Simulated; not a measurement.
**H3N: harmonic frequencies at the relaxed geometry, by script**

At which frequencies does H3N vibrate? Wanted for H3N: harmonic frequencies at the relaxed geometry.

Program: an electronic-structure code, driven from Python. Level of theory: B3LYP/def2-SVP. These are calculated values, not measurements.

## Step 1: Starting point

Bond lengths: N1–H2 1.019 Å, N1–H3 1.019 Å, N1–H4 1.019 Å. Angles: H2–N1–H3 106.0°, H2–N1–H4 106.0°, H3–N1–H4 106.0°.

No structure file is read: the coordinates are typed or built in the script.

## Step 2: Script

Contents of freq_h3n.py:

```python
"""Harmonic frequencies of H3N at its relaxed geometry."""

import itertools
import logging
import sys

import dft
from ase import Atoms
from ase.data import atomic_numbers, covalent_radii
import numpy as np

logging.basicConfig(stream=sys.stdout, format="%(levelname)s:%(name)s:%(message)s")
logger = logging.getLogger("dft_job")
logger.setLevel(logging.INFO)

atoms = Atoms(["N", "H", "H", "H"], positions=[
    (0.001, -0.0042, 0.2956),
    (-0.5788, -0.7391, -0.107),
    (-0.3525, 0.8725, -0.0851),
    (0.9302, -0.1292, -0.1035),
])
geometry = dft.Crystal.molecule_from_ase(atoms)

calc = (
    geometry.calculation()
    .basis(gaussian="def2-SVP")
    .functional("b3lyp")
)
symbols = [site.symbol for site in geometry.cartesian_sites]
start = np.array([site.position_ang for site in geometry.cartesian_sites], dtype=float)
def progress(event):
    if event["event"] == "relax_step":
        row = event["data"]
        logger.info(f"step {row['step']:3d}  E = {row['lagrangian_ev']:.6f} eV  largest force component {row['allowed_force_max_ev_ang']:.4f} eV/A")


summary = calc.relax(force_tolerance=0.003).session().plan().execute(on_event=progress).report
end = np.array(summary["positions_ang"])

# pairs closer than 1.2 times the sum of covalent radii, before or after
radius = [covalent_radii[atomic_numbers[s]] for s in symbols]
span = lambda where, i, j: np.linalg.norm(where[i] - where[j])
bonded = [(i, j) for i, j in itertools.combinations(range(len(symbols)), 2) if min(span(start, i, j), span(end, i, j)) < 1.2 * (radius[i] + radius[j])]
logger.info("pair        before    after (A)")
for i, j in bonded:
    print(f"{symbols[i]}{i}-{symbols[j]}{j}".ljust(10), f"{span(start, i, j):8.4f} {span(end, i, j):8.4f}")
for first, second in list(itertools.combinations(bonded, 2)):
    shared = set(first) & set(second)
    if shared and symbols[(j := shared.pop())] != "H":
        i, k = sorted((set(first) | set(second)) - {j})
        u, v = end[i] - end[j], end[k] - end[j]
        angle = np.degrees(np.arccos(np.clip(u @ v / np.linalg.norm(u) / np.linalg.norm(v), -1, 1)))
        logger.info(f"final angle {symbols[i]}{i}-{symbols[j]}{j}-{symbols[k]}{k}: {angle:.2f} deg")

# frequencies need a stationary point, so they are taken at the relaxed geometry
minimum = dft.Crystal.molecule()
for symbol, place in zip(symbols, end):
    minimum = minimum.atom(symbol, place.tolist())
vibrating = (
    minimum.calculation()
    .basis(gaussian="def2-SVP")
    .functional("b3lyp")
    .phonons(temperatures=(298.15, 498.15, 100))
)
vib = vibrating.run(threads=1).report["vibrations"]
sums = vib["harmonic_sums"]
modes = [m["omega_inv_cm"] for m in sums["modes_at_gamma"] if m["rigid_motion"] == "no"]
print("frequencies (1/cm):", " ".join(f"{w:.0f}" for w in modes))
print("imaginary modes:", sum(w < 0 for w in modes), " zero-point energy:", round(sums["zero_point_energy_ev"], 4), "eV")
logger.info("T (K)   F_vib (eV)   S_vib (meV/K)   C_vib (meV/K)")
for row in zip(sums["temperatures_k"], sums["vibrational_free_energy_ev"], vib["entropy_ev_per_k"], vib["heat_capacity_ev_per_k"]):
    logger.info(f"{row[0]:6.1f} {row[1]:11.4f} {1000 * row[2]:13.4f} {1000 * row[3]:15.4f}")
```

## Step 3: What the engine is handed

The package turns the script's settings into the engine's input (first run):

```yaml
crystal:
  periodic: [false, false, false]
  atoms:
    - { symbol: "N", position_ang: [0.001, -0.0042, 0.2956] }
    - { symbol: H, position_ang: [-0.5788, -0.7391, -0.107] }
    - { symbol: H, position_ang: [-0.3525, 0.8725, -0.0851] }
    - { symbol: H, position_ang: [0.9302, -0.1292, -0.1035] }
basis:
  gaussian:
    orbitals: def2-SVP
hamiltonian:
  xc: b3lyp
relax:
  f_tol: 0.003
```

## Step 4: Running it

Started as:

```bash
python freq_h3n.py
```

**Question.** What results will this script give? Wanted: moves of the relaxation of run 1; energy gained in run 1; last largest force component of run 1; highest frequency; imaginary modes; zero-point energy.

As calculated:

```
                             quantity        value
                        runs compared            2
     moves of the relaxation of run 1            4
               energy gained in run 1     0.001 eV
last largest force component of run 1  0.0000 eV/Å
                    highest frequency    3561 cm⁻¹
                      imaginary modes            0
                    zero-point energy     0.926 eV
```

What this shows: The relaxed geometry gives a rotational constant B of 9.6697 cm⁻¹ for the commonest isotopes; measured is 9.941 cm⁻¹ (a printed reference work, data compilation), a miss of -2.7 %. Ground-state constants hold zero-point motion. Run 1: The relaxation took 4 moves; the largest shift is 0.010 Å, of atom 1 (N). All frequencies are real, so the geometry is a minimum. The values are harmonic; measured fundamentals also hold anharmonic shifts, mostly downward for stretches. The frequencies are harmonic and unscaled, in a modest basis. The result belongs to the one conformer reached from this start, and soft torsions count as harmonic oscillators. b3lyp holds the VWN-RPA fit, as in Gaussian; the form of ORCA and Turbomole is b3lyp5.

**Sources of the measured values.**

From a printed reference work, data compilation, for the gas of H3N: rotational constant 9.941 cm⁻¹.

Timing: 3 timed runs behind this (inputs of 4 atoms) took 2 to 6.3 s of wall time each, on one thread of Arm Neoverse V1. The hosts were shared, and the program was a development build.
